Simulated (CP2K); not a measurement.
# r2SCAN/cc-pVTZ run of NaF (SMILES [F][Na])

Aim: the vertical ionisation energy of NaF at r2SCAN/cc-pVTZ, from 2 runs. 

The calculation is run with CP2K 2026.2.

3 further runs of the same task are left out: 3 that didn't finish.

**What is known from experiment.**

All values here are compiled ones from reference works and refer to the gas-phase monomer, not to the rock-salt crystal, where the Na–F distance is much longer, nor to the dimer Na₂F₂, which is also present in the vapour. They serve as general benchmarks rather than fine tests.

Structural measurements give the equilibrium Na–F distance, listed as 192.6 pm [2] and as 1.93 Å [1]; the second agrees with the first after rounding.

Vibrational spectroscopy gives a harmonic stretching wavenumber of 536 cm⁻¹ for the gas-phase molecule [7]. Another compilation has 536.1 cm⁻¹ and calls it the fundamental [2], but this too is most probably the harmonic constant. The distinction matters for a calculation, because anharmonicity places the fundamental of NaF below its harmonic wavenumber by roughly 7 cm⁻¹, far more than the last digit quoted.

Electrical measurements give the dipole moment, which is large, as expected for a strongly ionic molecule. The compiled magnitudes are 8.12 D [1] and 8.16 D [6], with a further entry of 27.22 × 10⁻³⁰ C m [2], which is equivalent to the higher of the two. The difference of 0.04 D, or about half a per cent, is probably not scatter: the lower value appears to refer to the equilibrium distance and the higher to the vibrational ground state.

Thermochemical data give the enthalpy of formation of the gas from the elements as −69.2 kcal/mol at 298.15 K [8]; this is an old compiled value. For the energy needed to break the bond, the tabulated figures are 113.9 kcal/mol [4], 114.5 kcal/mol [5] and 115 kcal/mol [3]. These three span 1.1 kcal/mol, or about one per cent of the bond energy.

Sources

[1] a printed reference work, on thermodynamic properties and molecular dipole moments tables
[2] a printed reference work, on ionic bonding in gas-phase alkali halide molecules
[3] a printed reference work, on lone pairs, electronegativity and diatomic bond energies
[4] a printed reference work, on bonding in heteronuclear diatomic molecules
[5] a printed reference work, on polar covalence and bond energies of gaseous halides
[6] a printed reference work, on bond lengths and dipole moments of small molecules
[7] a printed reference work, on vibrational frequencies versus valence and coordination number
[8] a printed reference work, on thermodynamic tables of gaseous halides and elements

The runs below aren't set against these values.

## 1. The system as given

The species is NaF (2 atoms), meant as a singlet with charge 0. SMILES: `[F][Na]`. The shape is that of a PBE0-D4/def2-TZVP optimisation.

Bond lengths: F1–Na2 1.922 Å.

## 2. A single-point energy at r2SCAN/cc-pVTZ

gas.inp

```
&GLOBAL
 PROJECT gas
 RUN_TYPE ENERGY
 PRINT_LEVEL MEDIUM
&END GLOBAL

&FORCE_EVAL
 METHOD QUICKSTEP
 &DFT
  BASIS_SET_FILE_NAME ./cc_pvtz.basis
  POTENTIAL_FILE_NAME POTENTIAL
  CHARGE 0
  MULTIPLICITY 1
  # Quickstep
  &QS
   METHOD GAPW
   EPS_DEFAULT 1.0E-10
  &END QS
  # plane-wave cutoff in Ry
  &MGRID
   CUTOFF 280
   REL_CUTOFF 50
   NGRIDS 4
  &END MGRID
  &POISSON
   PERIODIC NONE
   POISSON_SOLVER MULTIPOLE
  &END POISSON
  # self-consistent field
  &SCF
   SCF_GUESS ATOMIC
   EPS_SCF 1.0E-06
   MAX_SCF 40
   &OT ON
    MINIMIZER CG
    PRECONDITIONER FULL_SINGLE_INVERSE
    LINESEARCH 3PNT
   &END OT
   &OUTER_SCF
    EPS_SCF 1.0E-06
    MAX_SCF 10
   &END OUTER_SCF
  &END SCF
  # exchange and correlation
  &XC
   &XC_FUNCTIONAL
    &MGGA_X_R2SCAN
    &END MGGA_X_R2SCAN
    &MGGA_C_R2SCAN
    &END MGGA_C_R2SCAN
   &END XC_FUNCTIONAL
  &END XC
  # extra output
  &PRINT
   &MOMENTS
    PERIODIC F
    REFERENCE COM
    MAX_MOMENT 1
   &END MOMENTS
   &MO_CUBES
    NLUMO 3
    NHOMO -1
    WRITE_CUBE F
   &END MO_CUBES
   &LOWDIN ON
   &END LOWDIN
   &HIRSHFELD OFF
   &END HIRSHFELD
   &MO_MOLDEN ON
    NDIGITS 8
    NLUMO 3
   &END MO_MOLDEN
  &END PRINT
 &END DFT
 &SUBSYS
  # vacuum box
  &CELL
   ABC [angstrom] 11 9.9 10.2
   PERIODIC NONE
  &END CELL
  &COORD
   F      4.681150     5.220200     4.675550
   Na     6.318850     4.679800     5.524450
  &END COORD
  &KIND F
   BASIS_SET cc-pVTZ
   POTENTIAL ALL
   LEBEDEV_GRID 194
   RADIAL_GRID 100
  &END KIND
  &KIND Na
   BASIS_SET cc-pVTZ
   POTENTIAL ALL
   LEBEDEV_GRID 194
   RADIAL_GRID 100
  &END KIND
 &END SUBSYS
&END FORCE_EVAL
```

The run is started by

```console
$ OMP_NUM_THREADS=1 cp2k.psmp gas.inp > gas.out
```

The program printed, shortened:

```text
CP2K| version string:                                       CP2K version 2026.2
[...]
 GLOBAL| Method name                                                        CP2K
[...]
 GLOBAL| Run type                                                         ENERGY
[...]
 DFT| Spin restricted Kohn-Sham (RKS) calculation                            RKS
 DFT| Multiplicity                                                             1
[...]
 DFT| Charge                                                                   0
[...]
 FUNCTIONAL| MGGA_X_R2SCAN:
[...]
 FUNCTIONAL| MGGA_C_R2SCAN:
[...]
 QS| Method:                                                                GAPW
[...]
 QS| Density cutoff [a.u.]:                                                140.0
[...]
 QS| Relative density cutoff [a.u.]:                                        25.0
[...]
                             - Atoms:                                          2
[...]
                             - Spherical basis functions:                     64
[...]
 Number of electrons:                                                         20
[...]
     1 OT CG       0.64E-01    1.6     1.10407309      -242.6580470884 -2.43E+02
[...]
    32 OT CG       0.12E-02    1.7     0.00000093      -262.1467350059 -3.41E-13
  *** SCF run converged in    32 steps ***
[...]
  Overlap energy of the core charge distribution:               0.00000000000000
  Self energy of the core charge distribution:               -243.13831120747849
  Core Hamiltonian energy:                                    -31.46347631448669
  Hartree energy:                                              28.51396526728810
  Exchange-correlation energy:                                 -9.57367976794791
[...]
                     Mulliken Population Analysis
 #  Atom  Element  Kind  Atomic population                           Net charge
       1     F        1          9.570871                             -0.570871
       2     Na       2         10.429129                              0.570871
 # Total charge                             20.000000                 -0.000000
[...]
  Dipole moment [Debye]
    X=  0.6751192E+01 Y= -0.2234770E+01 Z=  0.3507047E+01  Total=      7.9291973
[...]
 HOMO - LUMO gap [eV] :    3.960241
 ENERGY| Total FORCE_EVAL ( QS ) energy [hartree]           -262.146735005944322
[...]
```

It took 6.7 min on 1 thread of Arm Neoverse V1, shared host; peak memory 0.67 GiB.

## 3. The doublet cation

molecule.inp

```
&GLOBAL
  PROJECT molecule
  RUN_TYPE ENERGY
  PRINT_LEVEL MEDIUM
&END GLOBAL

&FORCE_EVAL
  METHOD QUICKSTEP
  &DFT
    BASIS_SET_FILE_NAME ./cc_pvtz.basis
    POTENTIAL_FILE_NAME POTENTIAL
    CHARGE 1
    MULTIPLICITY 2
    LSD T
    # Quickstep
    &QS
      METHOD GAPW
      EPS_DEFAULT 1.0E-10
    &END QS
    &MGRID
      CUTOFF 280
      REL_CUTOFF 50
      NGRIDS 4
    &END MGRID
    # no periodic images
    &POISSON
      PERIODIC NONE
      POISSON_SOLVER MULTIPOLE
    &END POISSON
    # self-consistent field
    &SCF
      SCF_GUESS ATOMIC
      EPS_SCF 1.0E-06
      MAX_SCF 40
      &OT
        MINIMIZER DIIS
        PRECONDITIONER FULL_ALL
      &END OT
      &OUTER_SCF
        EPS_SCF 1.0E-06
        MAX_SCF 5
      &END OUTER_SCF
    &END SCF
    &XC
      &XC_FUNCTIONAL
        &MGGA_X_R2SCAN
        &END MGGA_X_R2SCAN
        &MGGA_C_R2SCAN
        &END MGGA_C_R2SCAN
      &END XC_FUNCTIONAL
    &END XC
    &PRINT
      &MOMENTS
        PERIODIC F
        REFERENCE COM
        MAX_MOMENT 1
      &END MOMENTS
      &MO_CUBES
        NLUMO 1
        NHOMO -1
        WRITE_CUBE F
      &END MO_CUBES
      &LOWDIN ON
      &END LOWDIN
      &HIRSHFELD OFF
      &END HIRSHFELD
    &END PRINT
  &END DFT
  &SUBSYS
    # vacuum box
    &CELL
      ABC 11 9.9 10.2
      PERIODIC NONE
    &END CELL
    &COORD
      F     -0.804100     0.240100    -0.422400
      Na     0.833600    -0.300300     0.426500
    &END COORD
    &TOPOLOGY
      &CENTER_COORDINATES
      &END CENTER_COORDINATES
    &END TOPOLOGY
    &KIND F
      BASIS_SET cc-pVTZ
      POTENTIAL ALL
      LEBEDEV_GRID 194
      RADIAL_GRID 100
    &END KIND
    &KIND Na
      BASIS_SET cc-pVTZ
      POTENTIAL ALL
      LEBEDEV_GRID 194
      RADIAL_GRID 100
    &END KIND
  &END SUBSYS
&END FORCE_EVAL
```

The run is started by

```console
$ OMP_NUM_THREADS=1 cp2k.psmp -i molecule.inp > molecule.out 2>&1
```

The program printed, shortened:

```text
CP2K| version string:                                       CP2K version 2026.2
[...]
 GLOBAL| Method name                                                        CP2K
[...]
 GLOBAL| Run type                                                         ENERGY
[...]
 DFT| Spin unrestricted (spin-polarized) Kohn-Sham calculation               UKS
 DFT| Multiplicity                                                             2
[...]
 DFT| Charge                                                                   1
[...]
 FUNCTIONAL| MGGA_X_R2SCAN:
[...]
 FUNCTIONAL| MGGA_C_R2SCAN:
[...]
 QS| Method:                                                                GAPW
[...]
 QS| Density cutoff [a.u.]:                                                140.0
[...]
 QS| Relative density cutoff [a.u.]:                                        25.0
[...]
                             - Atoms:                                          2
[...]
                             - Spherical basis functions:                     64
[...]
 Number of electrons:                                                         10
[...]
     1 OT DIIS     0.15E+00    3.1     0.28911079      -240.2845686258 -2.40E+02
[...]
    30 OT DIIS     0.15E+00    3.3     0.00000090      -261.7743895794 -1.01E-06
  *** SCF run converged in    30 steps ***
[...]
  Overlap energy of the core charge distribution:               0.00000000000000
  Self energy of the core charge distribution:               -243.13831120747849
  Core Hamiltonian energy:                                    -31.79398825691803
  Hartree energy:                                              28.88104852397848
  Exchange-correlation energy:                                 -9.26404806087239
[...]
                     Mulliken Population Analysis
 #  Atom  Element  Kind  Atomic population (alpha,beta) Net charge  Spin moment
       1     F        1         4.971128     3.967156     0.061716     1.003972
       2     Na       2         5.028872     5.032844     0.938284    -0.003972
 # Total charge and spin       10.000000     9.000000     1.000000     1.000000
[...]
  Dipole moment [Debye]
    X=  0.3250897E+01 Y= -0.1074342E+01 Z=  0.1686768E+01  Total=      3.8167692
[...]
 HOMO - LUMO gap [eV] :    2.668749
 ENERGY| Total FORCE_EVAL ( QS ) energy [hartree]           -261.774389579352999
[...]
```

It took 6.1 min on 1 thread of Arm Neoverse V1, shared host; peak memory 0.86 GiB.

## 4. Results

Level: r2SCAN/cc-pVTZ.

```
                                          quantity          value
                         singlet NaF: total energy  -262.14674 Eh
                        singlet NaF: dipole moment         7.93 D
                          singlet NaF: HOMO energy       -5.13 eV
                          singlet NaF: LUMO energy       -1.17 eV
                        singlet NaF: HOMO–LUMO gap        3.96 eV
                      doublet cation: total energy  -261.77439 Eh
doublet cation: HOMO energy (highest over α and β)      -17.88 eV
 doublet cation: LUMO energy (lowest over α and β)      -15.21 eV
                              doublet cation: ⟨S²⟩          0.752
vertical ionisation energy (to the doublet cation)      10.132 eV
```

What this shows: The vertical ionisation energy comes to 10.13 eV (234 kcal/mol). −ε(HOMO) before ionisation, 5.13 eV, is 5.00 eV below this ionisation energy.
